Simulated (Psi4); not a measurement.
**USVWN5/def2-TZVPPD run of SiH (SMILES [SiH])**

Aim: the vertical doublet–quartet gap of SiH at USVWN5/def2-TZVPPD, from 2 runs. 

Program for the calculation: Psi4 1.11.

7 further runs of the same task are left out: 7 that didn't finish.

**Experimental background.**

Silylidyne, SiH: measured properties of the free radical

All values refer to the gas-phase diatomic molecule and, apart from the plasma measurement, describe its ground state. All are taken from reference works.

Electronic spectroscopy gives the rotational constant of the X ²Π state, B_e = 7.500 cm⁻¹ [5]. For ²⁸SiH this constant corresponds to the compiled bond lengths, which are 1.520 Å [2] and 1.521 Å [3].

For the vibration, molecular spectroscopy gives a harmonic wavenumber ω_e of 2045 cm⁻¹ for ²⁸SiH [4], while another compilation has 2041.8 cm⁻¹ [2]. Both are harmonic constants, so they compare directly with a calculated harmonic frequency and not with an anharmonic fundamental.

Laser-induced fluorescence detects the radical in silane or disilane plasmas, where it is excited from X ²Π to A ²Δ at 413 nm [6]. This corresponds to a photon energy of about 3.0 eV.

The compiled dissociation energy D₀ is 3.06 eV [4]. It is counted from the lowest vibrational level, so a well depth calculated without zero-point energy should be larger by roughly 0.13 eV, which far exceeds the last digit quoted.

Compiled thermochemical data give an enthalpy of formation from the elements of 376.6 ± 8.4 kJ/mol at 298 K [1]. That uncertainty, nearly 0.1 eV, limits how closely the value can test a calculated energy.

Sources

[1] a printed reference work, on enthalpies of formation of free radicals
[2] a printed reference work, on ab initio calculations of small molecule properties
[3] a printed reference work, on bond force constants and lengths of diatomic molecules
[4] a printed reference work, on spectroscopic constants of diatomic molecules
[5] a printed reference work, on spectroscopic constants of diatomic molecules
[6] a printed reference work, on laser-induced fluorescence detection of plasma species

The runs below aren't set against these values.

### Step 1. The structure to begin with

The species is SiH (2 atoms), meant as a doublet with charge 0. As SMILES, `[SiH]`. Geometry: relaxed at PBE0-D4/def2-TZVP.

Bond lengths: Si1–H2 1.532 Å.

### Step 2. Energy and gradient at USVWN5/def2-TZVPPD

The input, calc.py:

```python
import psi4

psi4.set_memory('1600 MB')
psi4.set_num_threads(1)
psi4.set_output_file('psi4.out', False)

mol = psi4.geometry("""
0 2
Si     0.000000     0.000000    -0.007580
H      0.000000     0.000000     1.524140
symmetry c1
""")

options = {'basis': 'def2-TZVPPD', 'reference': 'uks', 'puream': True, 'e_convergence': 1e-09, 'd_convergence': 1e-08, 'scf_type': 'pk', 'dft_radial_points': 99, 'dft_spherical_points': 590, 'maxiter': 100}
psi4.set_options(options)

energy_value, wavefunction = psi4.gradient('scf', dft_functional={"name": "SVWN5", "x_functionals": {"LDA_X": {}}, "c_functionals": {"LDA_C_VWN": {}}}, molecule=mol, return_wfn=True)
psi4.oeprop(wavefunction, 'WIBERG_LOWDIN_INDICES', 'DIPOLE', 'LOWDIN_CHARGES')
print('gradient / Eh bohr^-1')
print(energy_value.np.round(6))
print(f'energy = {wavefunction.energy():.10f} Eh')
```

On the command line:

```bash
python calc.py
```

psi4.out:

```text
[...]
  Running in c1 symmetry.
[...]
  Nuclear repulsion =    4.836707067466639
[...]
  Multiplicity = 2
[...]
  Nalpha       = 8
  Nbeta        = 7
[...]
    Number of basis functions: 65
[...]
   @UKS iter   1:  -288.77335390841051   -2.73790e-01   4.96755e-03 ADIIS/DIIS
[...]
   @UKS iter  14:  -288.81425790122319   -4.54747e-13   2.17850e-09 DIIS
[...]
   @S^2 Observed:                7.522038228E-01
[...]
    Orbital Energies [Eh]
    ---------------------
    Alpha Occupied:
       1A    -65.155652     2A     -5.055228     3A     -3.502478
       4A     -3.495191     5A     -3.490227     6A     -0.445762
       7A     -0.250604     8A     -0.163337
    Alpha Virtual:
       9A     -0.162453    10A     -0.003895    11A      0.017116
      12A      0.059369    13A      0.061280    14A      0.063164
      15A      0.066421    16A      0.086458    17A      0.154768
      18A      0.158165    19A      0.161786    20A      0.218378
      21A      0.219967    22A      0.272572    23A      0.275271
      24A      0.278961    25A      0.301659    26A      0.302036
[...]
  @UKS Final Energy:  -288.81425790122319
   => Energetics <=
    Nuclear Repulsion Energy =              4.8367070674666390
    One-Electron Energy =                -410.8373136621841013
    Two-Electron Energy =                 137.1630517726678704
    DFT Exchange-Correlation Energy =     -19.9767030791736069
    Empirical Dispersion Energy =           0.0000000000000000
    VV10 Nonlocal Energy =                  0.0000000000000000
    Total Energy =                       -288.8142579012231863
[...]
  -Total Gradient:
     Atom            X                  Y                   Z
    ------   -----------------  -----------------  -----------------
       1        0.000000000040     0.000000001165     0.003409617079
       2       -0.000000000040    -0.000000001165    -0.003409602921
[...]
 Multipole Moments:
 ------------------------------------------------------------------------------------
     Multipole            Electronic (a.u.)      Nuclear  (a.u.)        Total (a.u.)
 ------------------------------------------------------------------------------------
 L = 1.  Multiply by 2.5417464519 to convert [e a0] to [Debye]
 Dipole X            :          0.0000000            0.0000000            0.0000000
 Dipole Y            :          0.0000002            0.0000000            0.0000002
 Dipole Z            :         -1.3421583            1.3848507            0.0426925
 Magnitude           :                                                    0.0426925
[...]
```

The script printed:

```text
gradient / Eh bohr^-1
[[ 0.       0.       0.00341]
 [-0.      -0.      -0.00341]]
energy = -288.8142579012 Eh
```

It took 9.6 s on 1 thread of Intel Xeon Platinum 8488C (Sapphire Rapids), shared host; peak memory 0.3 GiB.

### Step 3. The quartet: the energy at USVWN5/def2-TZVPPD

The input, calc.inp:

```
memory 1600 MB

molecule molecule1 {
  0 4
  Si     0.00000000     0.00000000    -0.01432412
  H      0.00000000     0.00000000     2.88020718
  units au
  symmetry c1
  no_reorient
  no_com
}

set globals {
  basis                def2-TZVPPD
  reference            uks
  puream               true
  e_convergence        1e-09
  d_convergence        1e-08
  scf_type             pk
  dft_radial_points    99
  dft_spherical_points 590
  maxiter              100
}

e_tot, wfn = energy('scf', dft_functional={"name": "SVWN5", "x_functionals": {"LDA_X": {}}, "c_functionals": {"LDA_C_VWN": {}}}, return_wfn=True)
oeprop(wfn, 'DIPOLE', 'LOWDIN_CHARGES', 'WIBERG_LOWDIN_INDICES', title='SCF')
```

On the command line:

```bash
psi4 -i calc.inp -o calc.out -n 1
```

calc.out:

```text
[...]
  Running in c1 symmetry.
[...]
  Nuclear repulsion =    4.836707068947570
[...]
  Multiplicity = 4
[...]
  Nalpha       = 9
  Nbeta        = 6
[...]
    Number of basis functions: 65
[...]
   @UKS iter   1:  -288.71504724150628   -2.15483e-01   5.06835e-03 DIIS/ADIIS
[...]
   @UKS iter  10:  -288.75290023374589   -2.04636e-12   3.28337e-09 DIIS
[...]
   @S^2 Observed:                3.750617817E+00
[...]
    Orbital Energies [Eh]
    ---------------------
    Alpha Occupied:
       1A    -65.159658     2A     -5.062331     3A     -3.504442
       4A     -3.502952     5A     -3.502952     6A     -0.476594
       7A     -0.302227     8A     -0.178208     9A     -0.178208
    Alpha Virtual:
      10A     -0.027503    11A      0.001461    12A      0.046081
      13A      0.046081    14A      0.057869    15A      0.057869
      16A      0.073303    17A      0.141033    18A      0.150131
      19A      0.150131    20A      0.206534    21A      0.206534
      22A      0.254852    23A      0.264129    24A      0.264129
      25A      0.281867    26A      0.281867    27A      0.320987
[...]
  @UKS Final Energy:  -288.75290023374589
   => Energetics <=
    Nuclear Repulsion Energy =              4.8367070689475700
    One-Electron Energy =                -410.6663480240740114
    Two-Electron Energy =                 137.0615664275588301
    DFT Exchange-Correlation Energy =     -19.9848257061782988
    Empirical Dispersion Energy =           0.0000000000000000
    VV10 Nonlocal Energy =                  0.0000000000000000
    Total Energy =                       -288.7529002337458905
[...]
 Multipole Moments:
 ------------------------------------------------------------------------------------
     Multipole            Electronic (a.u.)      Nuclear  (a.u.)        Total (a.u.)
 ------------------------------------------------------------------------------------
 L = 1.  Multiply by 2.5417464519 to convert [e a0] to [Debye]
 Dipole X            :         -0.0000000            0.0000000           -0.0000000
 Dipole Y            :          0.0000000            0.0000000            0.0000000
 Dipole Z            :         -2.6423381            2.6796695            0.0373314
 Magnitude           :                                                    0.0373314
[...]
```

Wall time 5.4 s (1 thread of Intel Xeon Platinum 8488C (Sapphire Rapids), shared host); peak memory 0.3 GiB.

### Step 4. Outcome

Level: USVWN5/def2-TZVPPD.

| quantity | value |
| --- | --- |
| doublet: total energy | -288.81426 Eh |
| doublet: dipole moment | 0.11 D |
| doublet: HOMO energy (highest over α and β) | -4.44 eV |
| doublet: LUMO energy (lowest over α and β) | -4.42 eV |
| doublet: ⟨S²⟩ | 0.752 |
| doublet: largest force on an atom | 0.175 eV/Å |
| quartet: total energy | -288.75290 Eh |
| quartet: dipole moment | 0.09 D |
| quartet: HOMO energy (highest over α and β) | -4.85 eV |
| quartet: ⟨S²⟩ | 3.751 |
| vertical energy of the quartet above the doublet | 1.670 eV |

In words: At this shape the quartet lies 1.67 eV (39 kcal/mol) above the doublet.
